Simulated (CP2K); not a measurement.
# CH4S (methanethiol), step by step, part 2 of 2

CP2K 2026.2. The steps go on from the part before.

**4. Energy and forces at SVWN5/DZVP-MOLOPT-SR-GTH (core potential) (run 5)**

The input, molecule.xyz:

```xyz
6

C     -0.144730    -0.282510    -0.375110
S      0.565000     0.041950     1.253720
H     -1.183620     0.040360    -0.430010
H     -0.109440    -1.363350    -0.511920
H      0.439040     0.186520    -1.166170
H      0.433740     1.377050     1.229490
```

The input, calc.inp:

```
&FORCE_EVAL
 METHOD QS
 &DFT
  BASIS_SET_FILE_NAME BASIS_MOLOPT
  POTENTIAL_FILE_NAME GTH_POTENTIALS
  ! Quickstep
  &QS
   METHOD GPW
   EPS_DEFAULT 1.0E-10
  &END
  &MGRID
   CUTOFF 600
   REL_CUTOFF 50
   NGRIDS 4
  &END
  &POISSON
   PERIODIC NONE
   POISSON_SOLVER MULTIPOLE
  &END
  ! self-consistent field
  &SCF
   SCF_GUESS ATOMIC
   EPS_SCF 1.0E-06
   MAX_SCF 30
   &OT
    MINIMIZER DIIS
    PRECONDITIONER FULL_ALL
   &END
   &OUTER_SCF
    EPS_SCF 1.0E-06
    MAX_SCF 10
   &END
  &END
  &XC
   &XC_FUNCTIONAL
    &LDA_X
    &END
    &LDA_C_VWN
    &END
   &END
  &END
  &PRINT
   &MOMENTS
    PERIODIC F
    REFERENCE COM
    MAX_MOMENT 1
   &END
   &MO_CUBES
    NLUMO 3
    NHOMO -1
    WRITE_CUBE F
   &END
   &HIRSHFELD OFF
   &END
  &END
 &END
 ! structure
 &SUBSYS
  &CELL
   ABC 8.7 9.7 9.4
   PERIODIC NONE
  &END
  &TOPOLOGY
   COORD_FILE_NAME molecule.xyz
   COORD_FILE_FORMAT XYZ
   &CENTER_COORDINATES
   &END
  &END
  &KIND C
   BASIS_SET DZVP-MOLOPT-SR-GTH-q4
   POTENTIAL GTH-PADE-q4
  &END
  &KIND S
   BASIS_SET DZVP-MOLOPT-SR-GTH-q6
   POTENTIAL GTH-PADE-q6
  &END
  &KIND H
   BASIS_SET DZVP-MOLOPT-SR-GTH-q1
   POTENTIAL GTH-PADE-q1
  &END
 &END
 ! extra output
 &PRINT
  &FORCES ON
  &END
 &END
&END

&GLOBAL
 PROJECT_NAME calc
 RUN_TYPE ENERGY_FORCE
 PRINT_LEVEL MEDIUM
&END
```

Command:

```
$ OMP_NUM_THREADS=2 cp2k.psmp -i calc.inp -o calc.out
```

What it wrote (excerpt; [...] marks lines left out):

```text
CP2K| version string:                                       CP2K version 2026.2
[...]
 GLOBAL| Method name                                                        CP2K
[...]
 GLOBAL| Run type                                                   ENERGY_FORCE
[...]
 DFT| Spin restricted Kohn-Sham (RKS) calculation                            RKS
 DFT| Multiplicity                                                             1
[...]
 DFT| Charge                                                                   0
[...]
 FUNCTIONAL| LDA_X:
[...]
 FUNCTIONAL| LDA_C_VWN:
[...]
 QS| Method:                                                                 GPW
[...]
 QS| Density cutoff [a.u.]:                                                300.0
[...]
 QS| Relative density cutoff [a.u.]:                                        25.0
[...]
                             - Atoms:                                          6
[...]
                             - Spherical basis functions:                     46
[...]
 Number of electrons:                                                         14
[...]
     1 OT DIIS     0.15E+00    0.5     0.21771312       -16.4878107975 -1.65E+01
[...]
    29 OT DIIS     0.15E+00    0.6     0.00000076       -18.2386844554 -4.98E-11
  *** SCF run converged in    29 steps ***
[...]
  Overlap energy of the core charge distribution:               0.00000189806388
  Self energy of the core charge distribution:                -42.76044791345179
  Core Hamiltonian energy:                                     11.50459478957768
  Hartree energy:                                              18.32522326740965
  Exchange-correlation energy:                                 -5.30805649702505
  Total energy:                                               -18.23868445542563
[...]
                     Mulliken Population Analysis
 #  Atom  Element  Kind  Atomic population                           Net charge
       1     C        1          4.394509                             -0.394509
       2     S        2          6.028524                             -0.028524
       3     H        3          0.885526                              0.114474
       4     H        3          0.881536                              0.118464
[...]
  Dipole moment [Debye]
    X= -0.5667275E+00 Y=  0.5193720E+00 Z= -0.1128293E+01  Total=      1.3652740
[...]
 HOMO - LUMO gap [eV] :    5.693866
[...]
 ENERGY| Total FORCE_EVAL ( QS ) energy [hartree]            -18.238684455445991
[...]
```

Run time: 19 s. Hardware: 2 threads of Arm Neoverse V2, shared host; peak memory 1 GiB.

Runs 6 to 7 aren't shown in full; the table further down has their settings and results.

**5. The doublet cation: energy and gradient at USVWN5/DZVP-MOLOPT-SR-GTH (core potential) (run 8)**

molecule.xyz is that of step 4.

The input, mol.inp:

```
&GLOBAL
  PROJECT_NAME mol
  RUN_TYPE ENERGY_FORCE
  PRINT_LEVEL MEDIUM
&END GLOBAL

&FORCE_EVAL
  METHOD Quickstep
  &DFT
    BASIS_SET_FILE_NAME BASIS_MOLOPT
    POTENTIAL_FILE_NAME GTH_POTENTIALS
    CHARGE 1
    MULTIPLICITY 2
    LSD T
    &QS
      METHOD GPW
      EPS_DEFAULT 1.0E-10
    &END QS
    &MGRID
      CUTOFF 800
      REL_CUTOFF 50
      NGRIDS 4
    &END MGRID
    &POISSON
      PERIODIC NONE
      POISSON_SOLVER MULTIPOLE
    &END POISSON
    &SCF
      SCF_GUESS ATOMIC
      EPS_SCF 1.0E-06
      MAX_SCF 30
      &OT ON
        MINIMIZER CG
        PRECONDITIONER FULL_ALL
      &END OT
      &OUTER_SCF
        EPS_SCF 1.0E-06
        MAX_SCF 5
      &END OUTER_SCF
    &END SCF
    &XC
      &XC_FUNCTIONAL
        &LDA_X
        &END LDA_X
        &LDA_C_VWN
        &END LDA_C_VWN
      &END XC_FUNCTIONAL
    &END XC
    &PRINT
      &MOMENTS
        PERIODIC F
        REFERENCE COM
        MAX_MOMENT 1
      &END MOMENTS
      &MO_CUBES
        NLUMO 1
        NHOMO -1
        WRITE_CUBE F
      &END MO_CUBES
      &HIRSHFELD OFF
      &END HIRSHFELD
    &END PRINT
  &END DFT
  &SUBSYS
    &CELL
      ABC [angstrom] 8.7 9.7 9.4
      PERIODIC NONE
    &END CELL
    &TOPOLOGY
      COORD_FILE_NAME molecule.xyz
      COORD_FILE_FORMAT XYZ
      &CENTER_COORDINATES
      &END CENTER_COORDINATES
    &END TOPOLOGY
    &KIND C
      BASIS_SET DZVP-MOLOPT-SR-GTH-q4
      POTENTIAL GTH-PADE-q4
    &END KIND
    &KIND S
      BASIS_SET DZVP-MOLOPT-SR-GTH-q6
      POTENTIAL GTH-PADE-q6
    &END KIND
    &KIND H
      BASIS_SET DZVP-MOLOPT-SR-GTH-q1
      POTENTIAL GTH-PADE-q1
    &END KIND
  &END SUBSYS
  &PRINT
    &FORCES ON
    &END FORCES
  &END PRINT
&END FORCE_EVAL
```

Command:

```
$ OMP_NUM_THREADS=2 cp2k.psmp -i mol.inp -o mol.out
```

What it wrote (excerpt; [...] marks lines left out):

```text
CP2K| version string:                                       CP2K version 2026.2
[...]
 GLOBAL| Method name                                                        CP2K
[...]
 GLOBAL| Run type                                                   ENERGY_FORCE
[...]
 DFT| Spin unrestricted (spin-polarized) Kohn-Sham calculation               UKS
 DFT| Multiplicity                                                             2
[...]
 DFT| Charge                                                                   1
[...]
 FUNCTIONAL| LDA_X:
[...]
 FUNCTIONAL| LDA_C_VWN:
[...]
 QS| Method:                                                                 GPW
[...]
 QS| Density cutoff [a.u.]:                                                400.0
[...]
 QS| Relative density cutoff [a.u.]:                                        25.0
[...]
                             - Atoms:                                          6
[...]
                             - Spherical basis functions:                     46
[...]
 Number of electrons:                                                          7
[...]
     1 OT CG       0.15E+00    1.1     0.13185042       -16.3324209566 -1.63E+01
[...]
    26 OT CG       0.21E+00    1.5     0.00000097       -17.8973088515 -2.13E-10
  *** SCF run converged in    26 steps ***
[...]
  Overlap energy of the core charge distribution:               0.00000189806388
  Self energy of the core charge distribution:                -42.76044791345179
  Core Hamiltonian energy:                                     11.13582300546716
  Hartree energy:                                              18.71175657717688
  Exchange-correlation energy:                                 -4.98444241871713
  Total energy:                                               -17.89730885146101
[...]
                     Mulliken Population Analysis
 #  Atom  Element  Kind  Atomic population (alpha,beta) Net charge  Spin moment
       1     C        1         2.146645     2.117234    -0.263879     0.029411
       2     S        2         3.137978     2.238058     0.623964     0.899920
       3     H        3         0.438891     0.397796     0.163313     0.041095
       4     H        3         0.419209     0.422091     0.158700    -0.002882
[...]
  Dipole moment [Debye]
    X= -0.5504862E+00 Y=  0.1004659E+01 Z= -0.1003483E+01  Total=      1.5229425
[...]
 HOMO - LUMO gap [eV] :    2.373213
[...]
 ENERGY| Total FORCE_EVAL ( QS ) energy [hartree]            -17.897308851526546
[...]
```

Wall time 70 s (2 threads of Arm Neoverse V2, shared host); peak memory 1.7 GiB.

**6. The series**

```tsv
run	level	cutoff	ot minimizer	partner	energy (Eh)	HOMO energy (eV)	LUMO energy (eV)	largest force (eV/Å)	wall time
1	SVWN5/DZVP-MOLOPT-SR-GTH (core potential)	350	DIIS	base	-18.238685	-5.30	0.40	0.339	7.2 s
2	USVWN5/DZVP-MOLOPT-SR-GTH (core potential)	350	CG	cation	-17.897309	-14.59	-13.23	1.663	17 s
3	SVWN5/DZVP-MOLOPT-SR-GTH (core potential)	450	DIIS	base	-18.238684	-5.30	0.40	0.341	12 s
4	USVWN5/DZVP-MOLOPT-SR-GTH (core potential)	450	CG	cation	-17.897309	-14.59	-13.23	1.662	29 s
5	SVWN5/DZVP-MOLOPT-SR-GTH (core potential)	600	DIIS	base	-18.238684	-5.30	0.40	0.340	19 s
6	USVWN5/DZVP-MOLOPT-SR-GTH (core potential)	600	CG	cation	-17.897309	-14.59	-13.23	1.662	46 s
7	SVWN5/DZVP-MOLOPT-SR-GTH (core potential)	800	DIIS	base	-18.238685	-5.30	0.40	0.340	29 s
8	USVWN5/DZVP-MOLOPT-SR-GTH (core potential)	800	CG	cation	-17.897309	-14.59	-13.23	1.663	70 s
```

Convergence of the largest force on an atom of singlet CH4S with the cutoff, against the last point:

```tsv
cutoff	from the last (eV/Å)	wall time
350 Ry	-0.00164	7.2 s
450 Ry	+0.00058	12 s
600 Ry	+0.00010	19 s
800 Ry	+0.00000	29 s
```

Convergence of the total energy of singlet CH4S with the cutoff, against the last point:

```tsv
cutoff	from the last (mEh)	wall time
350 Ry	-0.000	7.2 s
450 Ry	+0.000	12 s
600 Ry	+0.000	19 s
800 Ry	+0.000	29 s
```

**7. Outcome**

The summary covers parts 1 to 2.

| quantity | value |
| --- | --- |
| doublet cation, run 8: total energy | -17.89731 Eh |
| doublet cation, run 8: HOMO energy (highest over α and β) | -14.59 eV |
| doublet cation, run 8: LUMO energy (lowest over α and β) | -13.23 eV |
| doublet cation, run 8: ⟨S²⟩ | 0.752 |
| doublet cation, run 8: largest force on an atom | 1.663 eV/Å |
| vertical ionisation energy (to the doublet cation) (run 1, cutoff 350) | 9.289 eV |
| vertical ionisation energy (to the doublet cation) (run 3, cutoff 450) | 9.289 eV |
| vertical ionisation energy (to the doublet cation) (run 5, cutoff 600) | 9.289 eV |
| vertical ionisation energy (to the doublet cation) (run 7, cutoff 800) | 9.289 eV |

**Reading.** For the largest force on an atom of singlet CH4S to stay within 0.001 eV/Å of the last point, 450 Ry is the first point of the series from which all later ones do (12 s against 29 s). All runs together took 3.8 min, the longest 70 s.
